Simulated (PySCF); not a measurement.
# GeH₄: NMR shieldings, spin-spin couplings, relativistic core levels

Wanted: NMR shieldings, spin-spin couplings, relativistic core levels for GeH₄ (`[GeH4]`).

Programs: PySCF 2.14.0, with routines of our own; each step states its level. All values are computed. Atoms count from 0.

**Experimental background.**

All the values below are taken from reference works and serve as general checks on a calculation rather than fine tests.

The Ge-H bond length of the tetrahedral molecule is given as 1.5251 Å, from infrared and Raman spectroscopy [2], and as 1.527 Å [1]. The two differ by about 0.002 Å, so either can serve as the reference for a computed geometry.

The fundamentals from vibrational spectroscopy are ν1 (a1) at 2106 cm⁻¹, ν2 (e) at 930.9 cm⁻¹, ν3 (t2) at 2113.6 cm⁻¹ and ν4 (t2) at 819.3 cm⁻¹ [3]. The antisymmetric stretch is also listed at 2114 cm⁻¹ [1]. In these older values the two stretches lie about 8 cm⁻¹ apart; later high-resolution work puts them closer still, within roughly 1 cm⁻¹, so their order is a poor test of a harmonic calculation. Against a static calculation, zero-point motion lengthens the bond by roughly 0.01 Å, and anharmonicity lowers the stretching fundamentals by roughly 80 cm⁻¹ from their harmonic values.

Soft X-ray absorption shows Ge 3p excitation lines at 124.7 and 129.7 eV [4]. These compare with energies of core-excited states, not with ground-state orbital energies.

The ⁷³Ge NMR shift is −283.7 ppm relative to Me4Ge [5], probably measured in the liquid or in solution rather than in the gas, so it is only a rough guide for the free molecule; a computed counterpart needs the shielding of both molecules at the same level of theory.

Two energies call for caution. The proton affinity, for formation of GeH5⁺, is 166.2 kcal/mol from work of 1980 [6]; it is tied to the scale of its time, and the later scale is higher. The first ionisation potential is listed as 11.33 eV [6], an old onset value well above the adiabatic threshold of about 10.5 eV from later photoionisation work, and it is not a sound reference for an adiabatic calculation.

Sources

[1] a printed reference work, on XH stretching frequencies of simple hydrides
[2] a printed reference work, on gas-phase molecular structures, bond lengths and angles
[3] a printed reference work, on vibrational frequencies of small polyatomic molecules
[4] a printed reference work, on synchrotron absorption and photoionization spectroscopy of molecules
[5] a printed reference work, on NMR chemical shifts of germanium, tin and lead
[6] a printed reference work, on gas-phase ion energetics and ionization potentials

This is context; the session makes no direct comparison.

## 1. The starting structure

5 atoms, charge 0, multiplicity 1; geometry from: GFN2-xTB.

## 2. Optimising the geometry at PBE0-D3(BJ)/def2-SVP

The job: settings as JSON, then the geometry in Å.

```
{"job": {"xc": "PBE0", "basis": "def2-SVP", "d3": "d3bj", "grid": 1, "maxiter": 30, "shake": 0.01, "kind": "geom"}, "charge": 0, "multiplicity": 1}
Ge     0.022340    -0.024660     0.000570
H     -0.602510    -0.856550    -1.060380
H      0.533470    -0.860380     1.062710
H     -1.007190     0.893780     0.557470
H      1.087460     0.813830    -0.598250
```

Started as:

```sh
$ OMP_NUM_THREADS=1 python heavy_run.py task.json out
```

The driver reads the jobs from task.json and runs them one after another.

Log:

```text
step   0  E = -2078.85100230  max force = 0.026878
step   1  E = -2078.85660304  max force = 0.007008
step   2  E = -2078.85705244  max force = 0.001155
step   3  E = -2078.85705832  max force = 0.000136
optimisation converged
```

Run time: 2.1 s. Hardware: 1 thread of Intel Xeon 6975P-C, shared host; peak memory 0.27 GiB.

Relaxation path:

```
step  energy from step 0 (eV)  largest force component (eV/Å)
   0                   0.0000                          1.3821
   1                  -0.1524                          0.3604
   2                  -0.1646                          0.0594
   3                  -0.1648                          0.0070
```

Distances of close pairs at the start and the end, largest changes first:

```csv
bond,before (Å),after (Å),change (Å)
Ge0–H2,1.445,1.537,+0.092
Ge0–H4,1.482,1.537,+0.055
Ge0–H1,1.486,1.537,+0.051
Ge0–H3,1.488,1.537,+0.049
```

The next job starts from the end point, and lists it.

```csv
at the end point,value
point group (found at 0.08 Å tolerance),Td
"rotational constants (GHz, main isotopes)","79.620, 79.603, 79.558"
dipole moment (D),0.00
```

## 3. NMR shieldings: PBE0/pcJ-1 Ge:dyall-v2z, spin–orbit

The job: settings as JSON, then the geometry in Å.

```
{"job": {"kind": "hnmr", "xc": "PBE0", "basis": {"default": "pcJ-1", "Ge": "dyall-v2z"}, "rel": "so"}, "charge": 0, "multiplicity": 1}
Ge     0.072252     0.224090    -0.171857
H     -0.567639    -0.652652    -1.260070
H      0.622858    -0.672024     0.949102
H     -0.986123     1.176079     0.408207
H      1.219138     1.044893    -0.782757
```

Level: PBE0/pcJ-1 Ge:dyall-v2z GIAO NMR shielding, X2C with spin-orbit coupling, screened-nuclear two-electron part, Gaussian nuclei, gas phase.

Log:

```text
spin-free SCF
coarse grid: 17304 points
cycle   1  E = -2100.9442625257  dE = -2.566e-01  |g| = 3.731e-01  |ddm| = 1.465e+00
cycle   2  E = -2100.9398361368  dE =  4.426e-03  |g| = 4.962e-01  |ddm| = 1.971e-01
cycle   3  E = -2100.9511780900  dE = -1.134e-02  |g| = 1.341e-02  |ddm| = 1.026e-01
cycle   4  E = -2100.9511826267  dE = -4.537e-06  |g| = 5.160e-03  |ddm| = 7.691e-03
cycle   5  E = -2100.9511849283  dE = -2.302e-06  |g| = 5.452e-04  |ddm| = 3.152e-03
final grid: 34528 points
cycle   6  E = -2100.9513048238  dE = -6.733e-08  |g| = 9.882e-04  |ddm| = 1.025e-03
cycle   7  E = -2100.9513047856  dE =  3.817e-08  |g| = 1.369e-03  |ddm| = 8.243e-04
cycle   8  E = -2100.9513048878  dE = -1.022e-07  |g| = 5.837e-05  |ddm| = 3.532e-04
cycle   9  E = -2100.9513048881  dE = -3.342e-10  |g| = 3.670e-05  |ddm| = 8.543e-05
converged SCF energy = -2100.9513048881
two-component SCF
cycle   1  E = -2100.9140162839  dE = -2.101e+03  |FDS-SDF| = 1.504e+01
cycle   2  E = -2100.9942060534  dE = -8.019e-02  |FDS-SDF| = 7.129e-02
cycle   3  E = -2100.9942608523  dE = -5.480e-05  |FDS-SDF| = 2.477e-03
cycle   4  E = -2100.9942613979  dE = -5.456e-07  |FDS-SDF| = 1.516e-03
cycle   5  E = -2100.9942614956  dE = -9.771e-08  |FDS-SDF| = 4.531e-04
cycle   6  E = -2100.9942615099  dE = -1.436e-08  |FDS-SDF| = 2.841e-05
converged, E = -2100.9942615099

Field gradients (au) and densities at the nuclei (bohr^-3)
atom        Vxx        Vyy        Vzz        centre      nuclear mean
  0 Ge    -0.0003    -0.0014     0.0017      29255.293      29225.918
  1 H     -0.0680    -0.0680     0.1361          0.407          0.407
  2 H     -0.0680    -0.0680     0.1360          0.407          0.407
  3 H     -0.0680    -0.0680     0.1360          0.407          0.407
  4 H     -0.0680    -0.0681     0.1361          0.407          0.407
without picture change
  0 Ge                           0.0018                     45023.877

Core orbital energies (eV)
atom   shell        mean    spread
  0 Ge 1s       -11005.962   0.000
  0 Ge 2s        -1390.820   0.000
  0 Ge 3s         -176.261   0.000
  0 Ge 4s          -15.995   0.000
  0 Ge 2p1/2     -1235.511   0.000
  0 Ge 2p3/2     -1203.751   0.000
  0 Ge 3p1/2      -124.658   0.000
  0 Ge 3p3/2      -120.314   0.000
  0 Ge 3d3/2       -32.873   0.000
  0 Ge 3d5/2       -32.286   0.051

Shielding tensors (ppm)
atom      isotropic    diamagn.    paramagn.     s11        s22        s33       span
  0 Ge     1868.16     2650.71     -782.55    1867.90    1868.07    1868.52       0.62
  1 H        27.79       27.86       -0.07      22.54      22.54      38.29      15.76
  2 H        27.79       27.94       -0.15      22.54      22.54      38.29      15.76
  3 H        27.79       27.83       -0.04      22.54      22.54      38.29      15.75
  4 H        27.79       27.75        0.05      22.54      22.54      38.30      15.75
```

Run time: 9.3 s. Hardware: 1 thread of Intel Xeon 6975P-C, shared host; peak memory 0.68 GiB.

Key values:

```
                       quantity       value
energy from spin-orbit coupling  -0.0430 Eh
```

## 4. Spin-spin couplings: PBE0/pcJ-1 Ge:dyall-v2z, spin–orbit

The job: settings as JSON, then the geometry in Å.

```
{"job": {"kind": "hj", "xc": "PBE0", "basis": {"default": "pcJ-1", "Ge": "dyall-v2z"}, "rel": "so", "atoms": [0]}, "charge": 0, "multiplicity": 1}
Ge     0.072252     0.224090    -0.171857
H     -0.567639    -0.652652    -1.260070
H      0.622858    -0.672024     0.949102
H     -0.986123     1.176079     0.408207
H      1.219138     1.044893    -0.782757
```

With the program's defaults for keys left out, this is: PBE0/pcJ-1 Ge:dyall-v2z indirect spin-spin coupling, X2C with spin-orbit coupling, screened-nuclear two-electron part, Gaussian nuclei, gas phase.

Log:

```text
spin-free SCF
coarse grid: 17304 points
cycle   1  E = -2100.9442625257  dE = -2.566e-01  |g| = 3.731e-01  |ddm| = 1.465e+00
cycle   2  E = -2100.9398361368  dE =  4.426e-03  |g| = 4.962e-01  |ddm| = 1.971e-01
cycle   3  E = -2100.9511780900  dE = -1.134e-02  |g| = 1.341e-02  |ddm| = 1.026e-01
cycle   4  E = -2100.9511826267  dE = -4.537e-06  |g| = 5.160e-03  |ddm| = 7.691e-03
cycle   5  E = -2100.9511849283  dE = -2.302e-06  |g| = 5.452e-04  |ddm| = 3.152e-03
final grid: 34528 points
cycle   6  E = -2100.9513048238  dE = -6.733e-08  |g| = 9.882e-04  |ddm| = 1.025e-03
cycle   7  E = -2100.9513047856  dE =  3.817e-08  |g| = 1.369e-03  |ddm| = 8.243e-04
cycle   8  E = -2100.9513048878  dE = -1.022e-07  |g| = 5.837e-05  |ddm| = 3.532e-04
cycle   9  E = -2100.9513048881  dE = -3.342e-10  |g| = 3.670e-05  |ddm| = 8.543e-05
converged SCF energy = -2100.9513048881
two-component SCF
cycle   1  E = -2100.9140162839  dE = -2.101e+03  |FDS-SDF| = 1.504e+01
cycle   2  E = -2100.9942060534  dE = -8.019e-02  |FDS-SDF| = 7.129e-02
cycle   3  E = -2100.9942608523  dE = -5.480e-05  |FDS-SDF| = 2.477e-03
cycle   4  E = -2100.9942613979  dE = -5.456e-07  |FDS-SDF| = 1.516e-03
cycle   5  E = -2100.9942614956  dE = -9.771e-08  |FDS-SDF| = 4.531e-04
cycle   6  E = -2100.9942615099  dE = -1.436e-08  |FDS-SDF| = 2.841e-05
converged, E = -2100.9942615099

Indirect spin-spin couplings
  i        j     bonds      J/Hz   K/1e19 T2/J   anisotropy/Hz
  0  73Ge   1   1H    1      -94.32      224.41       -18.4
  0  73Ge   2   1H    1      -94.23      224.21       -18.4
  0  73Ge   3   1H    1      -94.23      224.21       -18.4
  0  73Ge   4   1H    1      -94.33      224.44       -18.4
```

Run time: 7 s. Hardware: 1 thread of Intel Xeon 6975P-C, shared host; peak memory 0.55 GiB.

In short:

| quantity | value |
| --- | --- |
| energy from spin-orbit coupling | -0.0430 Eh |

## 5. Relativistic core levels: PBE0/pcJ-1 Ge:dyall-v2z, spin–orbit

The job: settings as JSON, then the geometry in Å.

```
{"job": {"kind": "hxps", "xc": "PBE0", "basis": {"default": "pcJ-1", "Ge": "dyall-v2z"}, "rel": "so", "holes": [[0, "2p"]]}, "charge": 0, "multiplicity": 1}
Ge     0.072252     0.224090    -0.171857
H     -0.567639    -0.652652    -1.260070
H      0.622858    -0.672024     0.949102
H     -0.986123     1.176079     0.408207
H      1.219138     1.044893    -0.782757
```

With the program's defaults for keys left out, this is: PBE0/pcJ-1 Ge:dyall-v2z core ionisation, delta-SCF with one localised hole, X2C with spin-orbit coupling, screened-nuclear two-electron part, Gaussian nuclei, gas phase.

Log:

```text
spin-free SCF
coarse grid: 17304 points
cycle   1  E = -2100.9442625257  dE = -2.566e-01  |g| = 3.731e-01  |ddm| = 1.465e+00
cycle   2  E = -2100.9398361368  dE =  4.426e-03  |g| = 4.962e-01  |ddm| = 1.971e-01
cycle   3  E = -2100.9511780900  dE = -1.134e-02  |g| = 1.341e-02  |ddm| = 1.026e-01
cycle   4  E = -2100.9511826267  dE = -4.537e-06  |g| = 5.160e-03  |ddm| = 7.691e-03
cycle   5  E = -2100.9511849283  dE = -2.302e-06  |g| = 5.452e-04  |ddm| = 3.152e-03
final grid: 34528 points
cycle   6  E = -2100.9513048238  dE = -6.733e-08  |g| = 9.882e-04  |ddm| = 1.025e-03
cycle   7  E = -2100.9513047856  dE =  3.817e-08  |g| = 1.369e-03  |ddm| = 8.243e-04
cycle   8  E = -2100.9513048878  dE = -1.022e-07  |g| = 5.837e-05  |ddm| = 3.532e-04
cycle   9  E = -2100.9513048881  dE = -3.342e-10  |g| = 3.670e-05  |ddm| = 8.543e-05
converged SCF energy = -2100.9513048881
two-component SCF
cycle   1  E = -2100.9140162839  dE = -2.101e+03  |FDS-SDF| = 1.504e+01
cycle   2  E = -2100.9942060534  dE = -8.019e-02  |FDS-SDF| = 7.129e-02
cycle   3  E = -2100.9942608523  dE = -5.480e-05  |FDS-SDF| = 2.477e-03
cycle   4  E = -2100.9942613979  dE = -5.456e-07  |FDS-SDF| = 1.516e-03
cycle   5  E = -2100.9942614956  dE = -9.771e-08  |FDS-SDF| = 4.531e-04
cycle   6  E = -2100.9942615099  dE = -1.436e-08  |FDS-SDF| = 2.841e-05
converged, E = -2100.9942615099

Field gradients (au) and densities at the nuclei (bohr^-3)
atom        Vxx        Vyy        Vzz        centre      nuclear mean
  0 Ge    -0.0003    -0.0014     0.0017      29255.293      29225.918
  1 H     -0.0680    -0.0680     0.1361          0.407          0.407
  2 H     -0.0680    -0.0680     0.1360          0.407          0.407
  3 H     -0.0680    -0.0680     0.1360          0.407          0.407
  4 H     -0.0680    -0.0681     0.1361          0.407          0.407
without picture change
  0 Ge                           0.0018                     45023.877

Core orbital energies (eV)
atom   shell        mean    spread
  0 Ge 1s       -11005.962   0.000
  0 Ge 2s        -1390.820   0.000
  0 Ge 3s         -176.261   0.000
  0 Ge 4s          -15.995   0.000
  0 Ge 2p1/2     -1235.511   0.000
  0 Ge 2p3/2     -1203.751   0.000
  0 Ge 3p1/2      -124.658   0.000
  0 Ge 3p3/2      -120.314   0.000
  0 Ge 3d3/2       -32.873   0.000
  0 Ge 3d5/2       -32.286   0.051

hole in 2p3/2 of atom 0
cycle   1  E = -2055.0285907340  dE = -2.055e+03  |FDS-SDF| = 6.559e+00
cycle   2  E = -2054.9804104881  dE =  4.818e-02  |FDS-SDF| = 5.596e+00
cycle   3  E = -2056.1105698902  dE = -1.130e+00  |FDS-SDF| = 5.818e-01
cycle   4  E = -2056.1245378167  dE = -1.397e-02  |FDS-SDF| = 4.388e-02
cycle   5  E = -2056.1246139312  dE = -7.611e-05  |FDS-SDF| = 1.904e-03
cycle   6  E = -2056.1246147227  dE = -7.915e-07  |FDS-SDF| = 1.051e-03
cycle   7  E = -2056.1246149333  dE = -2.106e-07  |FDS-SDF| = 1.145e-04
cycle   8  E = -2056.1246149381  dE = -4.816e-09  |FDS-SDF| = 2.851e-05
converged, E = -2056.1246149381

Core binding energies (eV)
atom   line    delta-SCF   -orbital   splitting
  0 Ge 2p3/2    1220.965    1203.75    31.759
```

Wall time 5.2 s (1 thread of Intel Xeon 6975P-C, shared host); peak memory 0.57 GiB.

In short:

```csv
quantity,value
energy from spin-orbit coupling,-0.0430 Eh
```

## 6. NMR shieldings: PBE0/pcJ-1 Ge:dyall-v2z, non-relativistic

The job: settings as JSON, then the geometry in Å.

```
{"job": {"kind": "hnmr", "xc": "PBE0", "basis": {"default": "pcJ-1", "Ge": "dyall-v2z"}, "rel": "nr"}, "charge": 0, "multiplicity": 1}
Ge     0.072252     0.224090    -0.171857
H     -0.567639    -0.652652    -1.260070
H      0.622858    -0.672024     0.949102
H     -0.986123     1.176079     0.408207
H      1.219138     1.044893    -0.782757
```

With the program's defaults for keys left out, this is: PBE0/pcJ-1 Ge:dyall-v2z GIAO NMR shielding, non-relativistic, Gaussian nuclei, gas phase.

Log:

```text
non-relativistic SCF
coarse grid: 17304 points
cycle   1  E = -2079.0930696755  dE = -1.309e+01  |g| = 1.805e+00  |ddm| = 1.512e+00
cycle   2  E = -2079.0687831213  dE =  2.429e-02  |g| = 1.265e+00  |ddm| = 3.704e-01
cycle   3  E = -2079.1210052286  dE = -5.222e-02  |g| = 5.118e-01  |ddm| = 3.202e-01
cycle   4  E = -2079.1327526579  dE = -1.175e-02  |g| = 2.214e-02  |ddm| = 1.032e-01
cycle   5  E = -2079.1327820494  dE = -2.939e-05  |g| = 1.657e-03  |ddm| = 8.263e-03
cycle   6  E = -2079.1327824573  dE = -4.078e-07  |g| = 2.842e-04  |ddm| = 1.559e-03
final grid: 34528 points
cycle   7  E = -2079.1327874386  dE = -4.738e-09  |g| = 4.365e-04  |ddm| = 5.424e-04
cycle   8  E = -2079.1327874301  dE =  8.476e-09  |g| = 6.802e-04  |ddm| = 4.241e-04
cycle   9  E = -2079.1327874556  dE = -2.540e-08  |g| = 3.925e-05  |ddm| = 1.660e-04
cycle  10  E = -2079.1327874559  dE = -3.433e-10  |g| = 7.740e-07  |ddm| = 3.972e-05
converged SCF energy = -2079.1327874559
check of the scalar solution
cycle   1  E = -2079.1327874559  dE = -2.079e+03  |FDS-SDF| = 7.740e-07
cycle   2  E = -2079.1327874559  dE =  8.185e-12  |FDS-SDF| = 1.159e-06
converged, E = -2079.1327874559

Field gradients (au) and densities at the nuclei (bohr^-3)
atom        Vxx        Vyy        Vzz        centre      nuclear mean
  0 Ge    -0.0003    -0.0014     0.0017      22239.659      22225.812
  1 H     -0.0698    -0.0698     0.1395          0.409          0.409
  2 H     -0.0697    -0.0697     0.1395          0.409          0.409
  3 H     -0.0697    -0.0697     0.1394          0.409          0.409
  4 H     -0.0698    -0.0698     0.1395          0.409          0.409

Core orbital energies (eV)
atom   shell        mean    spread
  0 Ge 1s       -10858.082   0.000
  0 Ge 2s        -1356.955   0.000
  0 Ge 3s         -170.704   0.000
  0 Ge 4s          -15.755   0.000
  0 Ge 2p        -1206.694   0.000
  0 Ge 3p         -120.494   0.000
  0 Ge 3d          -33.344   0.076

Shielding tensors (ppm)
atom      isotropic    diamagn.    paramagn.     s11        s22        s33       span
  0 Ge     1671.90     2757.15    -1085.24    1671.64    1671.82    1672.25       0.61
  1 H        27.67       28.11       -0.44      22.22      22.22      38.57      16.35
  2 H        27.67       28.18       -0.51      22.22      22.22      38.56      16.34
  3 H        27.67       28.09       -0.42      22.22      22.22      38.56      16.34
  4 H        27.67       28.01       -0.34      22.22      22.22      38.57      16.35
```

Run time: 3.3 s. Hardware: 1 thread of Intel Xeon 6975P-C, shared host; peak memory 0.59 GiB.

## 7. Spin-spin couplings: PBE0/pcJ-1 Ge:dyall-v2z, non-relativistic

The job: settings as JSON, then the geometry in Å.

```
{"job": {"kind": "hj", "xc": "PBE0", "basis": {"default": "pcJ-1", "Ge": "dyall-v2z"}, "rel": "nr", "atoms": [0]}, "charge": 0, "multiplicity": 1}
Ge     0.072252     0.224090    -0.171857
H     -0.567639    -0.652652    -1.260070
H      0.622858    -0.672024     0.949102
H     -0.986123     1.176079     0.408207
H      1.219138     1.044893    -0.782757
```

Level: PBE0/pcJ-1 Ge:dyall-v2z indirect spin-spin coupling, non-relativistic, Gaussian nuclei, gas phase.

Log:

```text
non-relativistic SCF
coarse grid: 17304 points
cycle   1  E = -2079.0930696755  dE = -1.309e+01  |g| = 1.805e+00  |ddm| = 1.512e+00
cycle   2  E = -2079.0687831213  dE =  2.429e-02  |g| = 1.265e+00  |ddm| = 3.704e-01
cycle   3  E = -2079.1210052286  dE = -5.222e-02  |g| = 5.118e-01  |ddm| = 3.202e-01
cycle   4  E = -2079.1327526579  dE = -1.175e-02  |g| = 2.214e-02  |ddm| = 1.032e-01
cycle   5  E = -2079.1327820494  dE = -2.939e-05  |g| = 1.657e-03  |ddm| = 8.263e-03
cycle   6  E = -2079.1327824573  dE = -4.078e-07  |g| = 2.842e-04  |ddm| = 1.559e-03
final grid: 34528 points
cycle   7  E = -2079.1327874386  dE = -4.738e-09  |g| = 4.365e-04  |ddm| = 5.424e-04
cycle   8  E = -2079.1327874301  dE =  8.476e-09  |g| = 6.802e-04  |ddm| = 4.241e-04
cycle   9  E = -2079.1327874556  dE = -2.540e-08  |g| = 3.925e-05  |ddm| = 1.660e-04
cycle  10  E = -2079.1327874559  dE = -3.433e-10  |g| = 7.740e-07  |ddm| = 3.972e-05
converged SCF energy = -2079.1327874559
two-component SCF
cycle   1  E = -2079.1327874559  dE = -2.079e+03  |FDS-SDF| = 7.740e-07
cycle   2  E = -2079.1327874559  dE =  1.819e-12  |FDS-SDF| = 1.159e-06
converged, E = -2079.1327874559

Indirect spin-spin couplings
  i        j     bonds      J/Hz   K/1e19 T2/J   anisotropy/Hz
  0  73Ge   1   1H    1      -85.48      203.40       -14.8
  0  73Ge   2   1H    1      -85.41      203.22       -14.8
  0  73Ge   3   1H    1      -85.41      203.22       -14.8
  0  73Ge   4   1H    1      -85.50      203.43       -14.8
```

Wall time 5.2 s (1 thread of Intel Xeon 6975P-C, shared host); peak memory 0.5 GiB.

## 8. NMR shieldings: PBE0/pcJ-1 Ge:dyall-v2z, spin-free

The job: settings as JSON, then the geometry in Å.

```
{"job": {"kind": "hnmr", "xc": "PBE0", "basis": {"default": "pcJ-1", "Ge": "dyall-v2z"}, "rel": "sf"}, "charge": 0, "multiplicity": 1}
Ge     0.072252     0.224090    -0.171857
H     -0.567639    -0.652652    -1.260070
H      0.622858    -0.672024     0.949102
H     -0.986123     1.176079     0.408207
H      1.219138     1.044893    -0.782757
```

Method: PBE0/pcJ-1 Ge:dyall-v2z GIAO NMR shielding, spin-free X2C, Gaussian nuclei, gas phase.

Log:

```text
spin-free SCF
coarse grid: 17304 points
cycle   1  E = -2100.9442625257  dE = -2.566e-01  |g| = 3.731e-01  |ddm| = 1.465e+00
cycle   2  E = -2100.9398361368  dE =  4.426e-03  |g| = 4.962e-01  |ddm| = 1.971e-01
cycle   3  E = -2100.9511780900  dE = -1.134e-02  |g| = 1.341e-02  |ddm| = 1.026e-01
cycle   4  E = -2100.9511826267  dE = -4.537e-06  |g| = 5.160e-03  |ddm| = 7.691e-03
cycle   5  E = -2100.9511849283  dE = -2.302e-06  |g| = 5.452e-04  |ddm| = 3.152e-03
final grid: 34528 points
cycle   6  E = -2100.9513048238  dE = -6.733e-08  |g| = 9.882e-04  |ddm| = 1.025e-03
cycle   7  E = -2100.9513047856  dE =  3.817e-08  |g| = 1.369e-03  |ddm| = 8.243e-04
cycle   8  E = -2100.9513048878  dE = -1.022e-07  |g| = 5.837e-05  |ddm| = 3.532e-04
cycle   9  E = -2100.9513048881  dE = -3.342e-10  |g| = 3.670e-05  |ddm| = 8.543e-05
converged SCF energy = -2100.9513048881
check of the scalar solution
cycle   1  E = -2100.9513048882  dE = -2.101e+03  |FDS-SDF| = 3.670e-05
cycle   2  E = -2100.9513048882  dE = -2.137e-11  |FDS-SDF| = 5.626e-05
converged, E = -2100.9513048882

Field gradients (au) and densities at the nuclei (bohr^-3)
atom        Vxx        Vyy        Vzz        centre      nuclear mean
  0 Ge    -0.0003    -0.0014     0.0017      29253.656      29224.280
  1 H     -0.0680    -0.0681     0.1361          0.407          0.407
  2 H     -0.0680    -0.0680     0.1360          0.407          0.407
  3 H     -0.0680    -0.0680     0.1360          0.407          0.407
  4 H     -0.0681    -0.0681     0.1361          0.407          0.407
without picture change
  0 Ge                           0.0018                     45024.147

Core orbital energies (eV)
atom   shell        mean    spread
  0 Ge 1s       -11006.067   0.000
  0 Ge 2s        -1390.839   0.000
  0 Ge 3s         -176.264   0.000
  0 Ge 4s          -15.996   0.000
  0 Ge 2p        -1214.191   0.000
  0 Ge 3p         -121.739   0.000
  0 Ge 3d          -32.521   0.080

Shielding tensors (ppm)
atom      isotropic    diamagn.    paramagn.     s11        s22        s33       span
  0 Ge     1676.79     2767.45    -1090.66    1676.52    1676.70    1677.14       0.62
  1 H        27.50       27.91       -0.41      22.03      22.04      38.43      16.40
  2 H        27.50       27.98       -0.48      22.03      22.04      38.43      16.39
  3 H        27.50       27.88       -0.38      22.03      22.04      38.43      16.39
  4 H        27.50       27.80       -0.30      22.03      22.04      38.43      16.40
```

Wall time 3.6 s (1 thread of Intel Xeon 6975P-C, shared host); peak memory 0.59 GiB.

(Part 1 of 2 ends here.)
